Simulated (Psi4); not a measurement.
# C2H7N (dimethylamine): wB97M-V/cc-pVDZ

We compute the energy of C2H7N (dimethylamine). Input form: an ASE script.

The results are computed with Psi4 1.11.

### 1 The structure to begin with

The species is C2H7N (10 atoms), meant as a singlet with charge 0. SMILES: `CNC`. The C3–H10 distance was set to 1.656 Å, away from the relaxed value. At this shape a bond of the SMILES string is far longer than usual.

Bond lengths: C1–N2 1.445 Å, N2–C3 1.445 Å, C1–H4 1.092 Å, C1–H5 1.094 Å, C1–H6 1.104 Å, N2–H7 1.011 Å, C3–H8 1.094 Å, C3–H9 1.092 Å. Some angles: C1–N2–C3 112.8°, C1–N2–H7 109.8°, C3–N2–H7 109.8°, N2–C1–H4 110.0°, N2–C1–H5 109.4°, N2–C1–H6 114.0°, N2–C3–H8 109.4°, N2–C3–H9 110.0°, H4–C1–H5 107.5°, H4–C1–H6 108.3°. A long bond or contact: C3–H10 1.656 Å.

### 2 The energy at wB97M-V/cc-pVDZ

File c2h7n.xyz:

```xyz
10
C2H7N
C     -1.190667    -0.016522    -0.632644
N     -0.793867    -0.598222     0.628656
C      0.611833    -0.927722     0.674656
H     -2.244567     0.266678    -0.597844
H     -1.074667    -0.758622    -1.428344
H     -0.602367     0.871278    -0.922744
H     -1.023067     0.033078     1.384756
H      0.824333    -1.718622    -0.050944
H      0.873433    -1.309522     1.663656
H      1.613700     0.343700     0.326200
```

File run.py:

```python
import numpy as np
from ase.calculators.psi4 import Psi4
from ase.io import read

atoms = read('c2h7n.xyz')
calc = Psi4(atoms=atoms, method='wb97m-v', basis='cc-pVDZ', memory='1600MB', num_threads=1, charge=0, multiplicity=1, label='c2h7n')
calc.psi4.set_options({'puream': True, 'e_convergence': 1e-09, 'd_convergence': 1e-08, 'scf_type': 'pk', 'dft_radial_points': 99, 'dft_spherical_points': 590})
atoms.calc = calc

print(f'energy: {atoms.get_potential_energy():.6f} eV')
```

On the command line:

```
python run.py
```

**Question.** What will come out? Wanted: total energy; dipole moment; HOMO energy; LUMO energy; HOMO–LUMO gap.

Answer, from the run:

Level: wB97M-V/cc-pVDZ.

| quantity | value |
| --- | --- |
| total energy | -135.01312 Eh |
| dipole moment | 0.79 D |
| HOMO energy | -8.57 eV |
| LUMO energy | 2.53 eV |
| HOMO–LUMO gap | 11.11 eV |

**Sources of the measured values.**

Dimethylamine, (CH₃)₂NH: gas-phase measurements

Q: What are the shape and polarity of the free molecule?
A: A reference work gives a C–N bond length of 1.455 Å and a C–N–C angle of 111.5° [4]. The compiled total dipole moment is 1.03 D [3].

Q: How high is the barrier to inversion at nitrogen?
A: Microwave spectroscopy gives 4.4 ± 1.1 kcal/mol [2]. The uncertainty is a quarter of the barrier, so the value tests a calculation only coarsely.

Q: What are the thermochemical values of the gas?
A: At 298.15 K the compiled enthalpy of formation from the elements is −4.41 kcal/mol, and the standard entropy is 65.24 cal/(mol K) [1].

Q: How strongly are the N–H hydrogen and an added proton bound?
A: The compiled N–H bond dissociation enthalpy is 382.8 ± 8.4 kJ/mol at 298 K [6]. This is an older value, and later work puts it about 13 kJ/mol higher. The compiled proton affinity, for protonation at nitrogen, is 922.6 kJ/mol [7]; it rests on an older scale, and the modern evaluated value is about 7 kJ/mol higher. Zero-point energy lowers both quantities relative to purely electronic energy differences, by roughly 30 to 40 kJ/mol.

Q: What is known of the dimer?
A: In photoionization of neutral clusters, the protonated monomer appears from the dimer at 8.1 eV [5]. This is an ion-yield threshold, not the ionization energy of the single molecule.

Sources

[1] a printed reference work, on physical properties and handling of methylamines
[2] a printed reference work, on pyramidal nitrogen inversion barriers and tunneling splittings
[3] a printed reference work, on electric dipole moments of carbon-containing molecules
[4] a printed reference work, on structures of covalent nitrogen compounds and metal amides
[5] a printed reference work, on photoionization of ammonia and alkylamine clusters
[6] a printed reference work, on bond dissociation energies of polyatomic molecules
[7] a printed reference work, on basicity and complexation of saturated heterocycles

The Psi4 run behind this (10 atoms in its input) took 7 min of wall time on one thread of Intel Xeon Platinum 8488C (Sapphire Rapids). The host was shared, so the time is rough.
